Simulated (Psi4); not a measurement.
**InCl (SMILES [Cl][In]): TPSSh/def2-TZVPPD (core potential)**

Aim: the vertical ionisation energy of InCl at TPSSh/def2-TZVPPD (core potential), from 2 runs. 

The calculation is run with Psi4 1.11.

2 further runs of the same task are left out: 2 set aside as unsound or not needed.

**What is known from experiment.**

These values, all taken from reference works, describe free InCl in the gas phase, not solid indium(I) chloride. In the ¹Σ ground state the bond length is 2.4012 Å [4]. Microwave spectroscopy gives Bₑ = 0.1090580 cm⁻¹ for ¹¹⁵In³⁵Cl in the X ¹Σ⁺ state [3], which corresponds to the same bond length. The harmonic wavenumber ωₑ of that state, from electronic band spectra, is 317.4 cm⁻¹ [3], to be compared with a computed harmonic value. In the excited A ³Π₀⁺ state the bond is shorter and stiffer: band spectra give rₑ = 2.333 Å, Bₑ = 0.1155 cm⁻¹ and ωₑ = 340.3 cm⁻¹ [3].

The dissociation energy D₀ of ¹¹⁵In³⁵Cl is given as 428 kJ/mol [1] and, from thermochemical data with spectroscopic evidence, as 4.44 eV [3], which is the same energy in other units. Another compilation gives 435 kJ/mol for the bond strength [2]. The difference of 7 kJ/mol is smaller than the effect of spin-orbit coupling, which lowers the separated atoms, chiefly indium, more than the molecule. A calculation that omits it overestimates the dissociation energy by roughly 20 kJ/mol (0.2 eV), before any other error.

The first ionisation energy is listed as 9.51 eV, a value that its source marks as less certain [6], while photoelectron spectroscopy gives a vertical value of 9.75 eV [3]. The latter is the one to set beside an energy difference computed at the geometry of the neutral molecule. In the ultraviolet, molecular absorption spectrometry uses a wavelength of 267.2 nm [5].

Microwave spectroscopy gives nuclear quadrupole coupling constants e²Qq of −657 MHz at indium and −13.7 MHz at chlorine [7]. A second compilation lists 657.48 MHz for ¹¹⁵In [8], which matches the microwave result in magnitude but not in sign, and is best read as a magnitude. The chlorine coupling is far weaker than in a free chlorine atom, as expected for a strongly ionic bond.

Sources

[1] a printed reference work, on Group 13 diatomic hydrides and halides
[2] a printed reference work, on melting points, boiling points and bond dissociation energies
[3] a printed reference work, on spectroscopic constants of diatomic indium halides
[4] a printed reference work, on bond properties of heteronuclear diatomic molecules
[5] a printed reference work, on molecular absorption spectrometry of diatomic metal halides
[6] a printed reference work, on gas-phase ionization energies and ion thermochemistry of chlorine compounds
[7] a printed reference work, on nuclear quadrupole coupling in group III compounds
[8] a printed reference work, on nuclear quadrupole resonance data for metal compounds

The runs below aren't set against these values.

## Step 1: The molecule

InCl has 2 atoms, charge 0, and is taken as a singlet. As SMILES, `[Cl][In]`. The shape is that of a PBE0-D4/def2-TZVP optimisation.

Bond lengths: Cl1–In2 2.414 Å.

## Step 2: Energy and gradient at TPSSh/def2-TZVPPD (core potential)

Input file calc.py:

```python
import psi4

psi4.set_memory('2200 MB')
psi4.set_num_threads(1)
psi4.set_output_file('run.log', False)

mol = psi4.geometry("""
0 1
Cl     0.000000     0.000000    -0.013930
In     0.000000     0.000000     2.399590
units angstrom
symmetry c1
no_reorient
no_com
""")

options = {'puream': True, 'e_convergence': 1e-09, 'd_convergence': 1e-08, 'scf_type': 'pk', 'dft_radial_points': 99, 'dft_spherical_points': 590}
psi4.set_options(options)

e, wfn = psi4.gradient('tpssh/def2-TZVPPD', return_wfn=True)
psi4.oeprop(wfn, 'MULLIKEN_CHARGES', 'DIPOLE', 'WIBERG_LOWDIN_INDICES', title='TPSSH')
print('gradient / Eh bohr^-1')
print(e.np.round(6))
print(f'energy = {wfn.energy():.10f} Eh')
```

Run with:

```
$ python calc.py
```

run.log:

```text
[...]
    !!!  WARNING: ECP capability is in beta. Please check occupations closely.  !!!
[...]
  Running in c1 symmetry.
[...]
  Nuclear repulsion =   78.274165620831809
[...]
  Multiplicity = 1
[...]
  Nalpha       = 19
  Nbeta        = 19
[...]
    Number of basis functions: 107
[...]
   @RKS iter   1:  -650.17266013577387   -7.33762e-01   6.60281e-03 ADIIS/DIIS
[...]
   @RKS iter  11:  -650.37505949740921    4.54747e-13   9.02381e-09 DIIS
[...]
    Orbital Energies [Eh]
    ---------------------
    Doubly Occupied:
       1A   -101.324893     2A     -9.326974     3A     -7.070180
       4A     -7.068045     5A     -7.068045     6A     -4.611304
       7A     -3.027402     8A     -3.027402     9A     -3.020050
      10A     -0.762651    11A     -0.737433    12A     -0.737433
      13A     -0.731493    14A     -0.731493    15A     -0.709454
      16A     -0.368199    17A     -0.279353    18A     -0.279353
      19A     -0.248329
[...]
  @RKS Final Energy:  -650.37505949740921
   => Energetics <=
    Nuclear Repulsion Energy =             78.2741656208318091
    One-Electron Energy =               -1127.4145776857535566
    Two-Electron Energy =                 439.3595552999202027
    DFT Exchange-Correlation Energy =     -40.5942027324076093
    Empirical Dispersion Energy =           0.0000000000000000
    VV10 Nonlocal Energy =                  0.0000000000000000
    Total Energy =                       -650.3750594974092110
[...]
  -Total Gradient:
     Atom            X                  Y                   Z
    ------   -----------------  -----------------  -----------------
       1       -0.000000000077    -0.000000000119     0.002555765606
       2        0.000000000077     0.000000000119    -0.002540646527
[...]
 Multipole Moments:
 ------------------------------------------------------------------------------------
     Multipole            Electronic (a.u.)      Nuclear  (a.u.)        Total (a.u.)
 ------------------------------------------------------------------------------------
 L = 1.  Multiply by 2.5417464519 to convert [e a0] to [Debye]
 Dipole X            :          0.0000000            0.0000000            0.0000000
 Dipole Y            :          0.0000000            0.0000000            0.0000000
 Dipole Z            :        -93.4128419           94.7784201            1.3655782
 Magnitude           :                                                    1.3655782
[...]
  Mulliken Charges: (a.u.)
   Center  Symbol    Alpha    Beta     Spin     Total
       1    CL     8.77166  8.77166  0.00000 -0.54332
       2    IN    10.22834 10.22834  0.00000  0.54332
   Total alpha = 19.00000, Total beta = 19.00000, Total charge = -0.00000
  Wiberg Bond Indices using Orthogonal Lowdin Orbitals:
[...]
```

On the terminal:

```text
gradient / Eh bohr^-1
[[-0.       -0.        0.002556]
 [ 0.        0.       -0.002541]]
energy = -650.3750594974 Eh
```

Wall time 34 s (1 thread of Intel Xeon Platinum 8259CL at 2.50GHz (Skylake/Cascade Lake), shared host); peak memory 0.83 GiB.

## Step 3: The doublet cation at the same level

Input file clin.xyz:

```xyz
2
ClIn
Cl     0.000000     0.000000    -0.013930
In     0.000000     0.000000     2.399590
```

Input file clin_ase.py:

```python
import numpy as np
from ase.calculators.psi4 import Psi4
from ase.io import read

mol = read('clin.xyz')
calc = Psi4(atoms=mol, method='tpssh', basis='def2-TZVPPD', memory='2200MB', num_threads=1, charge=1, multiplicity=2, label='clin', reference='uks')
calc.psi4.set_options({'puream': True, 'e_convergence': 1e-09, 'd_convergence': 1e-08, 'scf_type': 'pk', 'dft_radial_points': 99, 'dft_spherical_points': 590, 'maxiter': 100})
mol.calc = calc

forces = mol.get_forces()
print(f'energy: {mol.get_potential_energy():.6f} eV')
print('forces / eV A^-1')
print(np.round(forces, 5))
```

Run with:

```
$ python clin_ase.py
```

clin.dat:

```text
[...]
    !!!  WARNING: ECP capability is in beta. Please check occupations closely.  !!!
[...]
  Running in c1 symmetry.
[...]
  Nuclear repulsion =   78.274165620831809
[...]
  Multiplicity = 2
[...]
  Nalpha       = 19
  Nbeta        = 18
[...]
    Number of basis functions: 107
[...]
   @UKS iter   1:  -649.91581349288526   -4.43487e-01   5.37259e-03 DIIS/ADIIS
[...]
   @UKS iter  12:  -650.02940816231148   -4.54747e-13   3.35025e-09 DIIS
[...]
   @S^2 Observed:                7.569141940E-01
[...]
    Orbital Energies [Eh]
    ---------------------
    Alpha Occupied:
       1A   -101.599059     2A     -9.597827     3A     -7.350181
       4A     -7.335921     5A     -7.335921     6A     -4.892099
       7A     -3.307653     8A     -3.307653     9A     -3.302993
      10A     -1.037457    11A     -1.016446    12A     -1.016446
      13A     -1.013562    14A     -1.013562    15A     -0.982185
      16A     -0.632220    17A     -0.521276    18A     -0.521276
      19A     -0.517292
    Alpha Virtual:
      20A     -0.302106    21A     -0.302106    22A     -0.229172
      23A     -0.136428    24A     -0.095462    25A     -0.095462
[...]
  @UKS Final Energy:  -650.02940816231148
   => Energetics <=
    Nuclear Repulsion Energy =             78.2741656208318091
    One-Electron Energy =               -1117.1736349274235636
    Two-Electron Energy =                 429.2268419836678390
    DFT Exchange-Correlation Energy =     -40.3567808393876248
    Empirical Dispersion Energy =           0.0000000000000000
    VV10 Nonlocal Energy =                  0.0000000000000000
    Total Energy =                       -650.0294081623115972
[...]
 Multipole Moments:
 ------------------------------------------------------------------------------------
     Multipole            Electronic (a.u.)      Nuclear  (a.u.)        Total (a.u.)
 ------------------------------------------------------------------------------------
 L = 1.  Multiply by 2.5417464519 to convert [e a0] to [Debye]
 Dipole X            :         -0.0000007            0.0000000           -0.0000007
 Dipole Y            :         -0.0000007            0.0000000           -0.0000007
 Dipole Z            :         38.2680400          -37.0969316            1.1711084
 Magnitude           :                                                    1.1711084
[...]
  -Total Gradient:
     Atom            X                  Y                   Z
    ------   -----------------  -----------------  -----------------
       1        0.000000013057     0.000000005015    -0.015973667538
       2       -0.000000013060    -0.000000005016     0.015980556506
[...]
```

On the terminal:

```text
energy: -17688.201153 eV
forces / eV A^-1
[[-0.      -0.       0.8214 ]
 [ 0.       0.      -0.82175]]
```

Wall time 44 s (1 thread of Intel Xeon Platinum 8259CL at 2.50GHz (Skylake/Cascade Lake), shared host); peak memory 0.84 GiB.

## Step 4: What came out

Level: TPSSh/def2-TZVPPD (core potential).

| quantity | value |
| --- | --- |
| singlet InCl: total energy | -650.37506 Eh |
| singlet InCl: dipole moment | 3.47 D |
| singlet InCl: HOMO energy | -6.76 eV |
| singlet InCl: LUMO energy | -2.11 eV |
| singlet InCl: HOMO–LUMO gap | 4.65 eV |
| singlet InCl: largest force on an atom | 0.131 eV/Å |
| doublet cation: total energy | -650.02941 Eh |
| doublet cation: HOMO energy (highest over α and β) | -14.02 eV |
| doublet cation: LUMO energy (lowest over α and β) | -12.11 eV |
| doublet cation: ⟨S²⟩ | 0.757 |
| doublet cation: largest force on an atom | 0.822 eV/Å |
| vertical ionisation energy (to the doublet cation) | 9.406 eV |

Removing an electron at fixed nuclei costs 9.41 eV (217 kcal/mol). −ε(HOMO) before ionisation, 6.76 eV, is 2.65 eV below this ionisation energy.
